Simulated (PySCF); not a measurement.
# PBE0/cc-pVTZ run of GaCl (SMILES [Cl][Ga])

Aim: the energy change on altering one bond length of GaCl at PBE0/cc-pVTZ, from 2 runs. 

Program for the calculation: PySCF 2.14.0.

3 further runs of the same task are left out: 3 set aside as unsound or not needed.

**What is known from experiment.**

Q: How long is the bond?
A: Electronic spectroscopy of the gaseous diatomic gives an equilibrium length r_e of 2.2017 Å for ⁶⁹Ga³⁵Cl in its ¹Σ ground state, as compiled in a reference work [1].

Q: What is the vibrational frequency?
A: The compiled harmonic wavenumber ω_e is 365.3 cm⁻¹ for the same isotopologue and state, also from electronic spectroscopy [1]. It is the harmonic constant, not the observed fundamental.

Q: How strong is the bond?
A: The compiled dissociation energy D₀ of ⁶⁹Ga³⁵Cl is 475 kJ/mol [1]. An older compilation gives 4.9 eV [2], which is the same within rounding. A well depth calculated without spin-orbit coupling should lie above D₀ by roughly 12 kJ/mol, about 2 from zero-point energy and 10 from the spin-orbit lowering of the separated atoms.

Q: Where does the molecule absorb in the ultraviolet?
A: Molecular absorption spectrometry of the gas uses a band at 248.2 nm [2].

Q: What are the nuclear quadrupole couplings?
A: For gallium, a compiled microwave value of e²Qq is −84.7 MHz [3]; a second compilation lists the same magnitude, without the sign, for ⁶⁹Ga [4]. It is an old value and outdated: later work gives a larger magnitude, roughly 92 MHz. For chlorine, the compiled microwave value is −20 MHz [3], also old and doubtful, since later work gives a smaller magnitude.

Sources

[1] a printed reference work, on Group 13 diatomic hydrides and halides
[2] a printed reference work, on molecular absorption spectrometry of diatomic metal halides
[3] a printed reference work, on nuclear quadrupole coupling in group III compounds
[4] a printed reference work, on nuclear quadrupole resonance data for metal compounds

The runs below aren't set against these values.

## 1. The molecule

The species is GaCl (2 atoms), meant as a singlet with charge 0. SMILES: `[Cl][Ga]`. The shape comes from GFN2-xTB, which is rough for such elements, and wasn't checked as a minimum.

Bond lengths: Cl1–Ga2 2.169 Å.

## 2. A single-point energy at PBE0/cc-pVTZ

The input, start.xyz:

```xyz
2
ClGa
Cl     0.000000     0.000000     0.000000
Ga     0.000000     0.000000     2.168600
```

The input, calc.py:

```python
# ClGa
from pyscf import gto, dft

mol = gto.M(
    atom='start.xyz',
    max_memory=1860,
    spin=0,
    verbose=3,
    basis='cc-pvtz',
    charge=0,
)

myscf = dft.RKS(mol, xc='pbe0')
myscf.conv_tol = 1e-10
myscf.grids.level = 5
myscf.kernel()
if not myscf.converged:
    myscf = myscf.newton().run(myscf.mo_coeff, myscf.mo_occ)

e_final = myscf.e_tot
print('E = %.10f Eh' % e_final)
```

Started as:

```sh
$ OMP_NUM_THREADS=1 python calc.py
```

Standard output:

```text
converged SCF energy = -2384.77045092674
E = -2384.7704509267 Eh
```

Run time: 6 s. Hardware: 1 thread of Arm Neoverse V2, shared host; peak memory 0.36 GiB.

## 3. The distorted shape

The input, run.py:

```python
from pyscf import gto, dft

molecule = gto.Mole()
molecule.atom = '''
Cl       0.000000       0.000000      -1.734900
Ga       0.000000       0.000000       2.168600
'''
molecule.spin = 0
molecule.charge = 0
molecule.verbose = 3
molecule.basis = 'cc-pvtz'
molecule.max_memory = 1860
molecule.build()

ks = dft.RKS(molecule, xc='pbe0')
ks.conv_tol = 1e-10
ks.grids.level = 5
ks.kernel()
if not ks.converged:
    ks = ks.newton().run(ks.mo_coeff, ks.mo_occ)

energy = ks.e_tot
print(f'total energy: {energy:.8f} hartree')
```

Started as:

```sh
$ OMP_NUM_THREADS=1 python run.py
```

Standard output:

```text
converged SCF energy = -2384.66241958769
total energy: -2384.66241959 hartree
```

Wall time 7.8 s (1 thread of Arm Neoverse V2, shared host); peak memory 0.36 GiB.

## 4. Outcome

At PBE0/cc-pVTZ:

```
                                                           quantity           value
                                          first shape: total energy  -2384.77045 Eh
                                         first shape: dipole moment          2.00 D
                                           first shape: HOMO energy        -7.41 eV
                                           first shape: LUMO energy        -1.62 eV
                                         first shape: HOMO–LUMO gap         5.80 eV
                                      distorted shape: total energy  -2384.66242 Eh
                                     distorted shape: dipole moment         12.10 D
                                       distorted shape: HOMO energy        -5.75 eV
                                       distorted shape: LUMO energy        -3.71 eV
                                     distorted shape: HOMO–LUMO gap         2.04 eV
energy change with the Cl1–Ga2 bond stretched from 2.169 to 3.904 Å        2.940 eV
```

With the Cl1–Ga2 bond stretched from 2.169 to 3.904 Å the energy rises by 2.94 eV (284 kJ/mol). The first shape isn't relaxed at this level, so the change isn't measured from a minimum.
